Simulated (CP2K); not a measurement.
**SiCl4 (silicon tetrachloride): GFN1-xTB**

Aim: the vertical ionisation energy of SiCl4 (silicon tetrachloride) at GFN1-xTB, from 2 runs. 

Program for the calculation: CP2K 2026.2.

4 further runs of the same task are left out: 4 that didn't finish.

**Experimental background.**

Silicon tetrachloride is a tetrahedral molecule, described here mainly in the gas phase by values compiled in reference works, which serve for orientation rather than as fine tests. The Si–Cl bond length is 202.0 pm [5].

Photoelectron spectroscopy of the valence shell gives an adiabatic ionisation energy of 11.79 ± 0.01 eV for the 1t₁ orbital [1]. The vertical value for the same orbital is 12.12 ± 0.02 eV [1], which is 0.33 eV higher, so the two should not be interchanged in a comparison. Further vertical energies include 13.03 ± 0.03 eV for 3t₂, 15.27 ± 0.01 eV for 2t₂ and 18.10 ± 0.02 eV for 2a₁ [1].

In the core region, the Si 2p binding energy of the gas is 110.3 eV, also from photoelectron spectroscopy [7]. Spin–orbit coupling, absent from a scalar-relativistic calculation, places 2p₃/₂ roughly 0.2 eV below the weighted mean of the Si 2p level and 2p₁/₂ roughly 0.4 eV above it.

The compiled vibrational frequencies, which probably come from Raman spectra of the liquid, are 150 cm⁻¹ for the doubly degenerate bend, 221 cm⁻¹ for the triply degenerate bend and 424 cm⁻¹ for the symmetric stretch [8]. For the triply degenerate stretch the same compilation gives 608 cm⁻¹ [8], an older value that is low beside the usual gas-phase one near 620 cm⁻¹.

The enthalpy of formation of the gas from the elements is tabulated as −657.0 kJ/mol [2] and as −662.75 kJ/mol [3], a difference of 5.75 kJ/mol. An older compiled value at 298.15 K, −150 ± 1 kcal/mol [4], is about 30 to 35 kJ/mol less negative than these, well outside its stated uncertainty, and is doubtful.

The tabulated mean Si–Cl bond energy is 381 kJ/mol [6], which is low beside the mean of roughly 400 kJ/mol that follows from the first two formation enthalpies above. It is also well below the energy needed to remove the first chlorine atom from SiCl₄ and is not to be compared with a calculated first dissociation energy.

Sources

[1] a printed reference work, on photoelectron ionization energies of small inorganic molecules
[2] a printed reference work, on standard thermodynamic data of inorganic and organic substances
[3] a printed reference work, on thermochemical and exergy tables of inorganic chemicals
[4] a printed reference work, on thermodynamic tables of gaseous halides and elements
[5] a printed reference work, on bond lengths and angles of period 3 molecules
[6] a printed reference work, on properties and production of silicon halides
[7] a printed reference work, on core-level binding energies from photoelectron spectroscopy
[8] a printed reference work, on molecular constants of gaseous chlorine compounds

The runs below aren't set against these values.

### 1 The system as given

The species is SiCl4 (5 atoms), meant as a singlet with charge 0. As SMILES, `Cl[Si](Cl)(Cl)Cl`. The coordinates come from a PBE0-D4/def2-TZVP relaxation.

Bond lengths: Cl1–Si2 2.021 Å, Si2–Cl3 2.022 Å, Si2–Cl4 2.022 Å, Si2–Cl5 2.021 Å. Angles: Cl1–Si2–Cl3 109.5°, Cl1–Si2–Cl4 109.5°, Cl1–Si2–Cl5 109.5°, Cl3–Si2–Cl4 109.5°, Cl3–Si2–Cl5 109.5°, Cl4–Si2–Cl5 109.5°.

### 2 The energy at GFN1-xTB

molecule.xyz

```xyz
5

Cl    -0.962600    -0.087600     1.762300
Si     0.010000    -0.014700    -0.008300
Cl     1.655400    -1.185900     0.078100
Cl    -1.212100    -0.676900    -1.476100
Cl     0.559300     1.891400    -0.397500
```

qs.inp

```
&FORCE_EVAL
 METHOD Quickstep
 &DFT
  &QS
   METHOD XTB
   EPS_DEFAULT 1.0E-10
   &XTB
    GFN_TYPE 1
    CHECK_ATOMIC_CHARGES F
   &END XTB
  &END QS
  # isolated system
  &POISSON
   PERIODIC NONE
   POISSON_SOLVER ANALYTIC
  &END POISSON
  &SCF
   SCF_GUESS ATOMIC
   EPS_SCF 1.0E-07
   MAX_SCF 40
   &OT
    MINIMIZER DIIS
    PRECONDITIONER FULL_ALL
   &END OT
   &OUTER_SCF
    EPS_SCF 1.0E-07
    MAX_SCF 10
   &END OUTER_SCF
  &END SCF
  # extra output
  &PRINT
   &MOMENTS
    PERIODIC F
    REFERENCE COM
    MAX_MOMENT 1
   &END MOMENTS
   &MO_CUBES
    NLUMO 1
    NHOMO -1
    WRITE_CUBE F
   &END MO_CUBES
   &HIRSHFELD OFF
   &END HIRSHFELD
  &END PRINT
 &END DFT
 # structure
 &SUBSYS
  &CELL
   ABC 14.9 15.1 15.2
   PERIODIC NONE
  &END CELL
  &TOPOLOGY
   COORD_FILE_NAME molecule.xyz
   COORD_FILE_FORMAT XYZ
   &CENTER_COORDINATES
   &END CENTER_COORDINATES
  &END TOPOLOGY
 &END SUBSYS
&END FORCE_EVAL
&GLOBAL
 PROJECT qs
 RUN_TYPE ENERGY
 PRINT_LEVEL MEDIUM
&END GLOBAL
```

On the command line:

```sh
$ OMP_NUM_THREADS=1 cp2k.psmp qs.inp > qs.out
```

Output:

```text
CP2K| version string:                                       CP2K version 2026.2
[...]
 GLOBAL| Method name                                                        CP2K
[...]
 GLOBAL| Run type                                                         ENERGY
[...]
                             - Atoms:                                          5
[...]
                             - Spherical basis functions:                     45
[...]
 Number of electrons:                                                         32
[...]
     1 OT DIIS     0.15E+00    0.0     0.01475052       -19.1341208798 -1.91E+01
[...]
     8 OT DIIS     0.15E+00    0.0     7.2846E-09       -19.1386996428 -1.17E-12
  *** SCF run converged in     8 steps ***
[...]
 TB_DIPOLE| Moment [Debye]         -0.00013487       0.00033028       0.00018592
 TB_DIPOLE| Derivative [a.u.]       0.00000000       0.00000000       0.00000000
[...]
 ENERGY| Total FORCE_EVAL ( QS ) energy [hartree]            -19.138699642776892
[...]
```

It took 0.4 s on 1 thread of Arm Neoverse V1, shared host.

### 3 The doublet cation, same level

molecule.xyz is that of step 2.

qs.inp

```
&GLOBAL
  PROJECT qs
  RUN_TYPE ENERGY
  PRINT_LEVEL MEDIUM
&END GLOBAL
&FORCE_EVAL
  METHOD QS
  &DFT
    CHARGE 1
    MULTIPLICITY 2
    UNRESTRICTED_KOHN_SHAM T
    &QS
      METHOD XTB
      EPS_DEFAULT 1.0E-10
      &XTB
        GFN_TYPE 1
        CHECK_ATOMIC_CHARGES F
      &END XTB
    &END QS
    &POISSON
      PERIODIC NONE
      POISSON_SOLVER ANALYTIC
    &END POISSON
    &SCF
      SCF_GUESS ATOMIC
      EPS_SCF 1.0E-07
      MAX_SCF 40
      &OT
        MINIMIZER DIIS
        PRECONDITIONER FULL_ALL
      &END OT
      &OUTER_SCF
        EPS_SCF 1.0E-07
        MAX_SCF 10
      &END OUTER_SCF
    &END SCF
    &PRINT
      &MOMENTS
        PERIODIC F
        REFERENCE COM
        MAX_MOMENT 1
      &END MOMENTS
      &MO_CUBES
        NLUMO 1
        NHOMO -1
        WRITE_CUBE F
      &END MO_CUBES
      &HIRSHFELD OFF
      &END HIRSHFELD
    &END PRINT
  &END DFT
  &SUBSYS
    &CELL
      ABC 14.9 15.1 15.2
      PERIODIC NONE
    &END CELL
    &TOPOLOGY
      COORD_FILE_NAME molecule.xyz
      COORD_FILE_FORMAT XYZ
      &CENTER_COORDINATES
      &END CENTER_COORDINATES
    &END TOPOLOGY
  &END SUBSYS
&END FORCE_EVAL
```

On the command line:

```sh
$ OMP_NUM_THREADS=1 cp2k.psmp -i qs.inp > qs.out 2>&1
```

Output:

```text
CP2K| version string:                                       CP2K version 2026.2
[...]
 GLOBAL| Method name                                                        CP2K
[...]
 GLOBAL| Run type                                                         ENERGY
[...]
                             - Atoms:                                          5
[...]
                             - Spherical basis functions:                     45
[...]
 Number of electrons:                                                         16
[...]
     1 OT DIIS     0.15E+00    0.0     0.01048534       -18.5741269223 -1.86E+01
[...]
    14 OT DIIS     0.15E+00    0.0     0.00000009       -18.5878721299 -5.27E-11
  *** SCF run converged in    14 steps ***
[...]
 TB_DIPOLE| Moment [Debye]         -0.00003114       0.00001636       0.00012841
 TB_DIPOLE| Derivative [a.u.]       0.00000000       0.00000000       0.00000000
[...]
 ENERGY| Total FORCE_EVAL ( QS ) energy [hartree]            -18.587872129920722
[...]
```

It took 1.1 s on 1 thread of Arm Neoverse V1, shared host.

### 4 Results

At GFN1-xTB:

| quantity | value |
| --- | --- |
| singlet SiCl4: total energy | -19.13870 Eh |
| singlet SiCl4: dipole moment (from atomic charges alone) | 0.00 D |
| singlet SiCl4: HOMO energy | -12.66 eV |
| singlet SiCl4: dispersion energy | -8.84 kJ/mol |
| doublet cation: total energy | -18.58787 Eh |
| doublet cation: HOMO energy (highest over α and β) | -17.37 eV |
| doublet cation: dispersion energy | -8.84 kJ/mol |
| vertical ionisation energy (to the doublet cation) | 14.989 eV |

**Reading.** Removing an electron at fixed nuclei costs 14.99 eV (346 kcal/mol). No empirical shift is applied, and without it xTB methods put this difference several eV too high.
